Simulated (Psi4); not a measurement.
**triplet C2F4 at 4 levels**

Wanted: a comparison of 4 runs (UB3LYP/6-31G*, UBHLYP/6-31G*, UM06-L/6-31G*, UTPSS/6-31G*) of triplet C2F4. 

Program for the calculation: Psi4 1.11.

**Experimental background.**

Tetrafluoroethylene, C₂F₄: measured energies and geometry of the free molecule

These values for gaseous C₂F₄ come from reference works. Dissociative photoionization gives 0 K onsets of 13.717 ± 0.007 eV for CF₃⁺ + CF, 13.740 ± 0.01 eV for CF⁺ + CF₃ and 14.16 ± 0.04 eV for CF₂⁺ + CF₂ [1]. The first two channels differ only in which fragment carries the charge, so their separation of 0.023 eV is the difference between the ionization energies of CF and CF₃. The 0 K onset for CF⁺ + CF₂ + F is 17.39 ± 0.06 eV [1]. It lies 3.65 eV above that for CF⁺ + CF₃, which corresponds to the energy needed to remove F from CF₃. Loss of F from excited states, giving C₂F₃⁺, sets in at 15.88 ± 0.03 eV [1]; this onset is better taken as an upper limit to the ground-state reaction energy than as that energy itself.

The first ionization potential is 10.12 eV [2], close to the well-known adiabatic value. A vertical energy calculated at the neutral geometry lies higher, because the C=C bond lengthens on ionization.

The C–F bond length from gas electron diffraction is 1.319 Å [5]. The F–C–F angle is given as 112.4° [4] and as 114° [3]; the latter is an older, rounded value, and the former is preferred.

The compiled formation enthalpies are doubtful. They are −155.5 kcal/mol at 298.15 K and −154.68 kcal/mol at 0 K [7], and −650.6 kJ/mol [6], which is the 298.15 K value in other units and not independent support. All are old and not negative enough: the usual room-temperature value is now about −675 kJ/mol.

Sources

[1] a printed reference work, on dissociative photoionization thermochemistry of fluorinated ethenes
[2] a printed reference work, on ionization potentials of molecular species
[3] a printed reference work, on bond angles and electron pair repulsion in molecules
[4] a printed reference work, on molecular geometry and bond angles from electron pair domains
[5] a printed reference work, on gas-phase molecular structures of organic and organometallic molecules
[6] a printed reference work, on thermochemistry of gases and solids in plasma processing
[7] a printed reference work, on thermochemical properties of small carbon compounds

This is context; the session makes no direct comparison.

**1. The molecule**

C2F4 has 6 atoms, charge 0, and is taken as a triplet. As SMILES of the parent species, `FC(F)=C(F)F`. The coordinates come from a PBE0-D4/def2-TZVP relaxation. That shape belongs to the parent species and isn't relaxed for this state.

Bond lengths: F1–C2 1.310 Å, C2–F3 1.310 Å, C2–C4 1.320 Å, C4–F5 1.310 Å, C4–F6 1.310 Å. Angles: F1–C2–F3 113.3°, F1–C2–C4 123.4°, F3–C2–C4 123.4°, C2–C4–F5 123.4°, C2–C4–F6 123.4°, F5–C4–F6 113.3°.

**2. A single-point energy at UB3LYP/6-31G(d) (spherical functions) (run 1)**

File input.json:

```json
{
  "schema_name": "qcschema_input",
  "schema_version": 1,
  "molecule": {
    "schema_name": "qcschema_molecule",
    "schema_version": 2,
    "symbols": ["F", "C", "F", "C", "F", "F"],
    "geometry": [2.20946778, -2.14389429, -1.3379261, 0.38266954, -1.20980266, 0.04856596, -0.63778257, -2.87351755, 1.57281905, -0.3560244, 1.16936253, -0.07766774, 0.66423873, 2.83326638, -1.60173186, -2.18301162, 2.10345415, 1.30882431],
    "molecular_charge": 0,
    "molecular_multiplicity": 3,
    "fix_symmetry": "c1",
    "fix_com": true,
    "fix_orientation": true
  },
  "driver": "energy",
  "model": {
    "method": "b3lyp",
    "basis": "6-31G*"
  },
  "keywords": {
    "reference": "uks",
    "puream": true,
    "e_convergence": 1e-09,
    "d_convergence": 1e-08,
    "scf_type": "pk",
    "dft_radial_points": 99,
    "dft_spherical_points": 590,
    "maxiter": 100,
    "scf_properties": ["QUADRUPOLE", "MAYER_INDICES", "LOWDIN_CHARGES"]
  }
}
```

Command:

```console
$ psi4 --qcschema input.json -n 1 --memory 1600MB
```

stdout:

```text
[...]
  Running in c1 symmetry.
[...]
  Nuclear repulsion =  245.555220822946922
[...]
  Multiplicity = 3
[...]
  Nalpha       = 25
  Nbeta        = 23
[...]
    Number of basis functions: 84
[...]
   @UKS iter   1:  -475.27361912786500    1.08272e-01   4.15217e-03 ADIIS/DIIS
[...]
   @UKS iter  11:  -475.31812517885629   -3.86535e-12   3.71684e-09 DIIS
[...]
   @S^2 Observed:                2.005235035E+00
[...]
  @UKS Final Energy:  -475.31812517885629
   => Energetics <=
    Nuclear Repulsion Energy =            245.5552208229469215
    One-Electron Energy =               -1147.3559778391152122
    Two-Electron Energy =                 469.1739932080174071
    DFT Exchange-Correlation Energy =     -42.6913613707054296
    Empirical Dispersion Energy =           0.0000000000000000
    VV10 Nonlocal Energy =                  0.0000000000000000
    Total Energy =                       -475.3181251788562918
[...]
 Multipole Moments:
 ------------------------------------------------------------------------------------
     Multipole            Electronic (a.u.)      Nuclear  (a.u.)        Total (a.u.)
 ------------------------------------------------------------------------------------
 L = 1.  Multiply by 2.5417464519 to convert [e a0] to [Debye]
 Dipole X            :         -0.6359326            0.6360817            0.0001492
 Dipole Y            :          0.9687869           -0.9688626           -0.0000757
 Dipole Z            :          0.6966094           -0.6967421           -0.0001326
 Magnitude           :                                                    0.0002135
 L = 2.  Multiply by 1.3450342976 to convert [e a0^2] to [Debye ang]
 Quadrupole XX       :       -118.1653694           96.0965418          -22.0688276
 Quadrupole XY       :         56.2704185          -55.8024272            0.4679913
[...]
```

The result, in JSON:

```text
{
 "driver": "energy",
 "model": {
  "method": "b3lyp",
  "basis": "6-31G*"
 },
 "success": true,
 "return_result": -475.3181251788563,
 "properties": {
  "calcinfo_nbasis": 84,
  "calcinfo_nmo": 84,
  "calcinfo_nalpha": 25,
  "calcinfo_nbeta": 23,
  "calcinfo_natom": 6,
  "nuclear_repulsion_energy": 245.55522082294692,
  "return_energy": -475.3181251788563,
  "scf_one_electron_energy": -1147.3559778391152,
  "scf_two_electron_energy": 469.1739932080174,
  "scf_xc_energy": -42.69136137070543,
  "scf_dipole_moment": [0.00014915267357007433, -7.570093645048459e-05, -0.0001326376002004359],
  "scf_total_energy": -475.3181251788563,
  "scf_iterations": 11
 }
}
```

Wall time 12 s (1 thread of Intel Xeon 6975P-C (Granite Rapids), shared host); peak memory 0.98 GiB.

**3. Energy and gradient at UBHLYP/6-31G(d) (spherical functions) (run 2)**

File input.dat:

```
memory 1600 mb

molecule system {
  0 3
  F      1.169200    -1.134500    -0.708000
  C      0.202500    -0.640200     0.025700
  F     -0.337500    -1.520600     0.832300
  C     -0.188400     0.618800    -0.041100
  F      0.351500     1.499300    -0.847600
  F     -1.155200     1.113100     0.692600
  symmetry c1
}

set {
  basis 6-31G*
  reference uks
  puream true
  e_convergence 1e-09
  d_convergence 1e-08
  scf_type pk
  dft_radial_points 99
  dft_spherical_points 590
  maxiter 100
}

e_tot, wfn = gradient("bhhlyp", return_wfn=True)
oeprop(wfn, "WIBERG_LOWDIN_INDICES", "DIPOLE", "MULLIKEN_CHARGES")
print_variables()
```

Command:

```console
$ psi4 -i input.dat -o output.dat -n 1
```

output.dat:

```text
[...]
  Running in c1 symmetry.
[...]
  Nuclear repulsion =  245.555220689731556
[...]
  Multiplicity = 3
[...]
  Nalpha       = 25
  Nbeta        = 23
[...]
    Number of basis functions: 84
[...]
   @UKS iter   1:  -475.09531518037659   -5.48624e-02   4.10317e-03 ADIIS/DIIS
[...]
   @UKS iter  13:  -475.13842458363786   -6.27551e-11   7.74179e-09 DIIS
[...]
   @S^2 Observed:                2.008543653E+00
[...]
  @UKS Final Energy:  -475.13842458363786
   => Energetics <=
    Nuclear Repulsion Energy =            245.5552206897315557
    One-Electron Energy =               -1147.2413599045080446
    Two-Electron Energy =                 453.8442773602567968
    DFT Exchange-Correlation Energy =     -27.2965627291181221
    Empirical Dispersion Energy =           0.0000000000000000
    VV10 Nonlocal Energy =                  0.0000000000000000
    Total Energy =                       -475.1384245836378568
[...]
  -Total Gradient:
     Atom            X                  Y                   Z
    ------   -----------------  -----------------  -----------------
       1       -0.004524215064    -0.007899734333     0.006956722357
       2       -0.068956933000     0.222106946406    -0.011833524119
       3        0.008391507789    -0.004622382642    -0.006249197441
       4        0.069022209920    -0.222133543154     0.011771118346
       5       -0.008419996232     0.004610471167     0.006271320423
       6        0.004487456307     0.007938250586    -0.006916466860
[...]
```

Run time: 16 s. Hardware: 1 thread of Intel Xeon 6975P-C (Granite Rapids), shared host; peak memory 0.98 GiB.

Run 3 isn't shown in full; the table further down has it.

**4. Energy and gradient at UTPSS/6-31G(d) (spherical functions) (run 4)**

File c2f4.xyz:

```xyz
6
C2F4
F      1.169200    -1.134500    -0.708000
C      0.202500    -0.640200     0.025700
F     -0.337500    -1.520600     0.832300
C     -0.188400     0.618800    -0.041100
F      0.351500     1.499300    -0.847600
F     -1.155200     1.113100     0.692600
```

File calc.py:

```python
import psi4

psi4.set_memory(1600000000)
psi4.set_num_threads(1)
psi4.core.set_output_file('run.log', False)

with open('c2f4.xyz') as f:
    atoms = ''.join(f.readlines()[2:])
geom = psi4.geometry('0 3\n' + atoms + 'symmetry c1')

psi4.set_options({
    'basis': '6-31G*',
    'reference': 'uks',
    'puream': True,
    'e_convergence': 1e-09,
    'd_convergence': 1e-08,
    'scf_type': 'pk',
    'dft_radial_points': 99,
    'dft_spherical_points': 590,
    'maxiter': 100,
})

e_tot = psi4.gradient("tpss", molecule=geom)
print('gradient / Eh bohr^-1')
print(e_tot.np.round(6))
```

Command:

```console
$ python calc.py
```

run.log:

```text
[...]
  Running in c1 symmetry.
[...]
  Nuclear repulsion =  245.555220689731556
[...]
  Multiplicity = 3
[...]
  Nalpha       = 25
  Nbeta        = 23
[...]
    Number of basis functions: 84
[...]
   @UKS iter   1:  -475.30081828025561    2.04811e-01   4.50027e-03 DIIS/ADIIS
[...]
   @UKS iter  12:  -475.36378485720451   -6.82121e-13   2.71624e-09 DIIS
[...]
   @S^2 Observed:                2.006058613E+00
[...]
  @UKS Final Energy:  -475.36378485720451
   => Energetics <=
    Nuclear Repulsion Energy =            245.5552206897315557
    One-Electron Energy =               -1147.3507669129921851
    Two-Electron Energy =                 479.3068792310928643
    DFT Exchange-Correlation Energy =     -52.8751178650367279
    Empirical Dispersion Energy =           0.0000000000000000
    VV10 Nonlocal Energy =                  0.0000000000000000
    Total Energy =                       -475.3637848572045073
[...]
  -Total Gradient:
     Atom            X                  Y                   Z
    ------   -----------------  -----------------  -----------------
       1       -0.025892335291     0.003467379753     0.023024918654
       2       -0.059172894926     0.190591225419    -0.010163161384
       3        0.020073389838     0.015212858389    -0.023971328393
       4        0.059235328068    -0.190615071652     0.010101615946
       5       -0.020101187497    -0.015228733707     0.023989445150
       6        0.025857798229    -0.003427653301    -0.022981570340
[...]
```

The script printed:

```text
gradient / Eh bohr^-1
[[-0.025892  0.003467  0.023025]
 [-0.059173  0.190591 -0.010163]
 [ 0.020073  0.015213 -0.023971]
 [ 0.059235 -0.190615  0.010102]
 [-0.020101 -0.015229  0.023989]
 [ 0.025858 -0.003428 -0.022982]]
```

Wall time 35 s (1 thread of Intel Xeon 6975P-C (Granite Rapids), shared host); peak memory 0.87 GiB.

**5. Overview of the runs**

```csv
run,level,task,energy (Eh),dipole moment (D),HOMO energy (eV),⟨S²⟩,wall time
1,UB3LYP/6-31G* (spherical functions),energy,-475.318125,0.00,-1.97,2.005,12 s
2,UBHLYP/6-31G* (spherical functions),gradient,-475.138425,0.00,-3.92,2.009,16 s
3,UM06-L/6-31G* (spherical functions),gradient,-475.264876,0.00,-0.75,2.007,28 s
4,UTPSS/6-31G* (spherical functions),gradient,-475.363785,0.00,-0.76,2.006,35 s
```

**6. Outcome**

```
                                 quantity          value
                      run 4: total energy  -475.36378 Eh
                     run 4: dipole moment         0.00 D
run 4: HOMO energy (highest over α and β)       -0.76 eV
                              run 4: ⟨S²⟩          2.006
          run 4: largest force on an atom    10.277 eV/Å
```

Totals of different functionals can't be ranked against each other. All runs together took 90 s, the longest 35 s.
